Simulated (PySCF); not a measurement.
# CCSD(T)/def2-TZVPP (core potential) run of TlCl (SMILES [Cl][Tl])

Aim: the vertical ionisation energy of TlCl at CCSD(T)/def2-TZVPP (core potential), from 2 runs. 

Program for the calculation: PySCF 2.14.0.

2 further runs of the same task are left out: 2 set aside as unsound or not needed.

**What is known from experiment.**

Thallium monochloride, TlCl, as a free molecule

Gaseous TlCl is a closed-shell diatomic in which thallium(I) keeps its 6s pair and is bound to chlorine by a largely ionic bond. In the $X\,^1\Sigma^+$ ground state, compiled spectroscopic constants give an equilibrium bond length $r_e = 2.485$ Å, a rotational constant $B_e = 0.0914\ \mathrm{cm^{-1}}$ and a harmonic frequency $\omega_e = 283.7\ \mathrm{cm^{-1}}$ [1]. The length and the rotational constant are consistent with each other for $^{205}\mathrm{Tl}^{35}\mathrm{Cl}$.

The polarity of the bond shows in the dipole moment, compiled as $4.44 \pm 0.09$ D [7]; this is an older value, and later measurements give about 4.54 D. It shows also in the $^{35}\mathrm{Cl}$ quadrupole coupling, $eQq/h = -15.8$ MHz from microwave hyperfine structure [6], far smaller in magnitude than in covalent $\mathrm{Cl_2}$. Another compilation gives the same magnitude without regard to sign [5].

For the strength of the bond, reference works give $D_0 = 369\ \mathrm{kJ\,mol^{-1}}$ for $^{205}\mathrm{Tl}^{35}\mathrm{Cl}$ [2], a dissociation energy of $364\ \mathrm{kJ\,mol^{-1}}$ [4], and a rounded 3.8 eV [3], which is compatible with both. Spin-orbit coupling is decisive here: it lowers the free thallium atom by roughly 0.6 eV relative to its multiplet average, so a calculation without it overestimates the dissociation energy by an amount of that order.

In the ultraviolet, the molecule has an absorption maximum at 251.9 nm [3], which is a band position and not an adiabatic excitation energy.

Sources

[1] a printed reference work, on spectroscopic constants of diatomic molecules
[2] a printed reference work, on Group 13 diatomic hydrides and halides
[3] a printed reference work, on molecular absorption spectrometry of diatomic metal halides
[4] a printed reference work, on melting points, boiling points and bond dissociation energies
[5] a printed reference work, on nuclear quadrupole coupling in diatomic halides
[6] a printed reference work, on nuclear quadrupole coupling constants and chemical bonding
[7] a printed reference work, on gas-phase electric dipole moments of inorganic molecules

This is context; the session makes no direct comparison.

**1. The molecule**

TlCl has 2 atoms, charge 0, and is taken as a singlet. SMILES: `[Cl][Tl]`. The bond length is the measured one.

Bond lengths: Cl1–Tl2 2.485 Å.

**2. A single-point energy at CCSD(T)/def2-TZVPP (core potential)**

Input file mol.xyz:

```xyz
2

Cl     0.000000     0.000000     0.000000
Tl     0.000000     0.000000     2.484826
```

Input file calc.py:

```python
from pyscf import gto, scf, cc

mol = gto.M(
    atom='mol.xyz',
    verbose=3,
    max_memory=1860,
    ecp={'Tl': 'def2-svp'},
    basis='def2-tzvpp',
    spin=0,
)

myscf = scf.RHF(mol)
myscf.conv_tol = 1e-10
myscf.kernel()
if not myscf.converged:
    myscf = myscf.newton().run(myscf.mo_coeff, myscf.mo_occ)

mycc = cc.CCSD(myscf, frozen=9)
mycc.kernel()
e_t = mycc.ccsd_t()
etot = mycc.e_tot + e_t
print('E = %.10f Eh' % etot)
```

The run is started by

```bash
$ OMP_NUM_THREADS=1 python calc.py
```

What it wrote:

```text
converged SCF energy = -631.107918056139
E(CCSD) = -631.6473296906731  E_corr = -0.5394116345339326
CCSD(T) correction = -0.0165273367137272
E = -631.6638570274 Eh
```

Wall time 27 s (1 thread of Arm Neoverse V1, shared host); peak memory 0.45 GiB.

**3. The doublet cation**

Input file input.py:

```python
from pyscf import gto, cc

molecule = gto.M(
    atom=[
    ('Cl', (0.000000, 0.000000, 0.000000)),
    ('Tl', (0.000000, 0.000000, 2.484826)),
],
    verbose=4,
    ecp={'Tl': 'def2-svp'},
    spin=1,
    charge=1,
    basis='def2-tzvpp',
    max_memory=1860,
)

myscf = molecule.UHF()
myscf.conv_tol = 1e-10
myscf.kernel()
if not myscf.converged:
    myscf = myscf.newton().run(myscf.mo_coeff, myscf.mo_occ)

mycc = cc.CCSD(myscf, frozen=9)
mycc.kernel()
e_t = mycc.ccsd_t()
e_tot = mycc.e_tot + e_t
print('E(%s) = %.9f' % ('CCSD(T)', e_tot))
```

The run is started by

```bash
$ OMP_NUM_THREADS=1 python input.py
```

What it wrote:

```text
PySCF version 2.14.0

[INPUT] num. atoms = 2
[INPUT] num. electrons = 37
[INPUT] charge = 1
[INPUT] spin (= nelec alpha-beta = 2S) = 1
[INPUT] symmetry False subgroup None
[INPUT] Mole.unit = angstrom
[INPUT] Symbol           X                Y                Z      unit          X                Y                Z       unit  Magmom
[INPUT]  1 Cl     0.000000000000   0.000000000000   0.000000000000 AA    0.000000000000   0.000000000000   0.000000000000 Bohr   0.0
[INPUT]  2 Tl     0.000000000000   0.000000000000   2.484826000000 AA    0.000000000000   0.000000000000   4.695640607199 Bohr   0.0

nuclear repulsion = 76.0279650560804
number of shells = 30
number of NR pGTOs = 154
number of NR cGTOs = 92
basis = def2-tzvpp
ecp = {'Tl': 'def2-svp'}

******** <class 'pyscf.scf.uhf.UHF'> ********
method = UHF
initial guess = minao
damping factor = 0
level_shift factor = 0
DIIS = <class 'pyscf.scf.diis.CDIIS'>
diis_start_cycle = 1
diis_space = 8
diis_damp = 0
SCF conv_tol = 1e-10
SCF conv_tol_grad = None
SCF max_cycles = 50
direct_scf = True
direct_scf_tol = 1e-13
number electrons alpha = 19  beta = 18
Set gradient conv threshold to 1e-05
init E= -600.26145274505
[... the frontier-level lines of each cycle are left out ...]

cycle= 1 E= -630.592673164122  delta_E= -30.3  |g|= 1.03  |ddm|= 6.72
cycle= 2 E= -630.753708510487  delta_E= -0.161  |g|= 0.318  |ddm|= 1.47
cycle= 3 E= -630.785002234416  delta_E= -0.0313  |g|= 0.0779  |ddm|= 0.489
cycle= 4 E= -630.787834932749  delta_E= -0.00283  |g|= 0.0169  |ddm|=  0.1
cycle= 5 E= -630.788307019306  delta_E= -0.000472  |g|= 0.00787  |ddm|= 0.0463
cycle= 6 E= -630.788432065187  delta_E= -0.000125  |g|= 0.00156  |ddm|= 0.0343
cycle= 7 E= -630.78843678952  delta_E= -4.72e-06  |g|= 0.000576  |ddm|= 0.00667
cycle= 8 E= -630.788437387482  delta_E= -5.98e-07  |g|= 0.000348  |ddm|= 0.00178
cycle= 9 E= -630.788437677479  delta_E= -2.9e-07  |g|= 0.000182  |ddm|= 0.00123
cycle= 10 E= -630.788437859602  delta_E= -1.82e-07  |g|= 8.36e-05  |ddm|= 0.00137
cycle= 11 E= -630.788437895437  delta_E= -3.58e-08  |g|= 1.93e-05  |ddm|= 0.000816
cycle= 12 E= -630.788437896492  delta_E= -1.06e-09  |g|= 6.14e-06  |ddm|= 0.000111
cycle= 13 E= -630.788437896586  delta_E= -9.41e-11  |g|= 2.09e-06  |ddm|= 3.18e-05
Extra cycle  E= -630.788437896594  delta_E= -7.73e-12  |g|= 1.16e-06  |ddm|= 3.77e-06
converged SCF energy = -630.788437896594  <S^2> = 0.8019971  2S+1 = 2.0513382

******** <class 'pyscf.cc.uccsd.UCCSD'> ********
CC2 = 0
CCSD nocc = (np.int64(10), np.int64(9)), nmo = (83, 83)
frozen orbitals 9
max_cycle = 50
direct = 0
conv_tol = 1e-07
conv_tol_normt = 1e-06
diis_space = 6
diis_start_cycle = 0
diis_start_energy_diff = 1e+09
Init t2, MP2 energy = -0.509802527461248
Init E_corr(UCCSD) = -0.509802527462887
cycle = 1  E_corr(UCCSD) = -0.491707167514742  dE = 0.0180953599  norm(t1,t2) = 0.0836233
cycle = 2  E_corr(UCCSD) = -0.504639104352893  dE = -0.0129319368  norm(t1,t2) = 0.0255488
cycle = 3  E_corr(UCCSD) = -0.505564626303402  dE = -0.000925521951  norm(t1,t2) = 0.0137017
cycle = 4  E_corr(UCCSD) = -0.507079295897015  dE = -0.00151466959  norm(t1,t2) = 0.00524836
cycle = 5  E_corr(UCCSD) = -0.507076993745412  dE = 2.3021516e-06  norm(t1,t2) = 0.0015959
cycle = 6  E_corr(UCCSD) = -0.5069539552844  dE = 0.000123038461  norm(t1,t2) = 0.000629185
cycle = 7  E_corr(UCCSD) = -0.506968618740424  dE = -1.4663456e-05  norm(t1,t2) = 0.000325473
cycle = 8  E_corr(UCCSD) = -0.506980023171081  dE = -1.14044307e-05  norm(t1,t2) = 0.000148426
cycle = 9  E_corr(UCCSD) = -0.506976501490939  dE = 3.52168014e-06  norm(t1,t2) = 5.89915e-05
cycle = 10  E_corr(UCCSD) = -0.50697604270622  dE = 4.58784719e-07  norm(t1,t2) = 2.28176e-05
cycle = 11  E_corr(UCCSD) = -0.506975507911179  dE = 5.34795041e-07  norm(t1,t2) = 8.26747e-06
cycle = 12  E_corr(UCCSD) = -0.506975432979852  dE = 7.49313275e-08  norm(t1,t2) = 3.54561e-06
cycle = 13  E_corr(UCCSD) = -0.506975432795679  dE = 1.84172455e-10  norm(t1,t2) = 1.56827e-06
cycle = 14  E_corr(UCCSD) = -0.506975399673958  dE = 3.31217217e-08  norm(t1,t2) = 6.6311e-07
UCCSD converged
E(UCCSD) = -631.2954132962678  E_corr = -0.5069753996739578
UCCSD(T) correction = -0.0143452485665635
E(CCSD(T)) = -631.309758545
```

It took 2.3 min on 1 thread of Arm Neoverse V1, shared host; peak memory 2.1 GiB.

**4. Summary of results**

Level: CCSD(T)/def2-TZVPP (core potential), 9 core orbitals frozen.

| quantity | value |
| --- | --- |
| singlet TlCl: total energy | -631.66386 Eh |
| singlet TlCl: dipole moment (Hartree–Fock density) | 4.64 D |
| singlet TlCl: HOMO energy (Hartree–Fock orbitals) | -9.73 eV |
| singlet TlCl: LUMO energy (Hartree–Fock orbitals) | 0.46 eV |
| singlet TlCl: HOMO–LUMO gap (Hartree–Fock orbitals) | 10.19 eV |
| singlet TlCl: correlation energy (9 core orbitals frozen) | -555.9 mEh |
| singlet TlCl: (T) correction | -16.53 mEh |
| singlet TlCl: T1 diagnostic | 0.014 |
| doublet cation: total energy | -631.30976 Eh |
| doublet cation: HOMO energy (Hartree–Fock orbitals) (highest over α and β) | -17.71 eV |
| doublet cation: LUMO energy (Hartree–Fock orbitals) (lowest over α and β) | -7.67 eV |
| doublet cation: correlation energy (9 core orbitals frozen) | -521.3 mEh |
| doublet cation: (T) correction | -14.35 mEh |
| doublet cation: ⟨S²⟩ of the reference determinant | 0.802 |
| doublet cation: T1 diagnostic | 0.015 |
| vertical ionisation energy (to the doublet cation) | 9.636 eV |

**Reading.** Removing an electron at fixed nuclei costs 9.64 eV (930 kJ/mol). The triples (singlet TlCl) make up 3.0 % of the correlation energy. The triples (doublet cation) make up 2.8 % of the correlation energy.
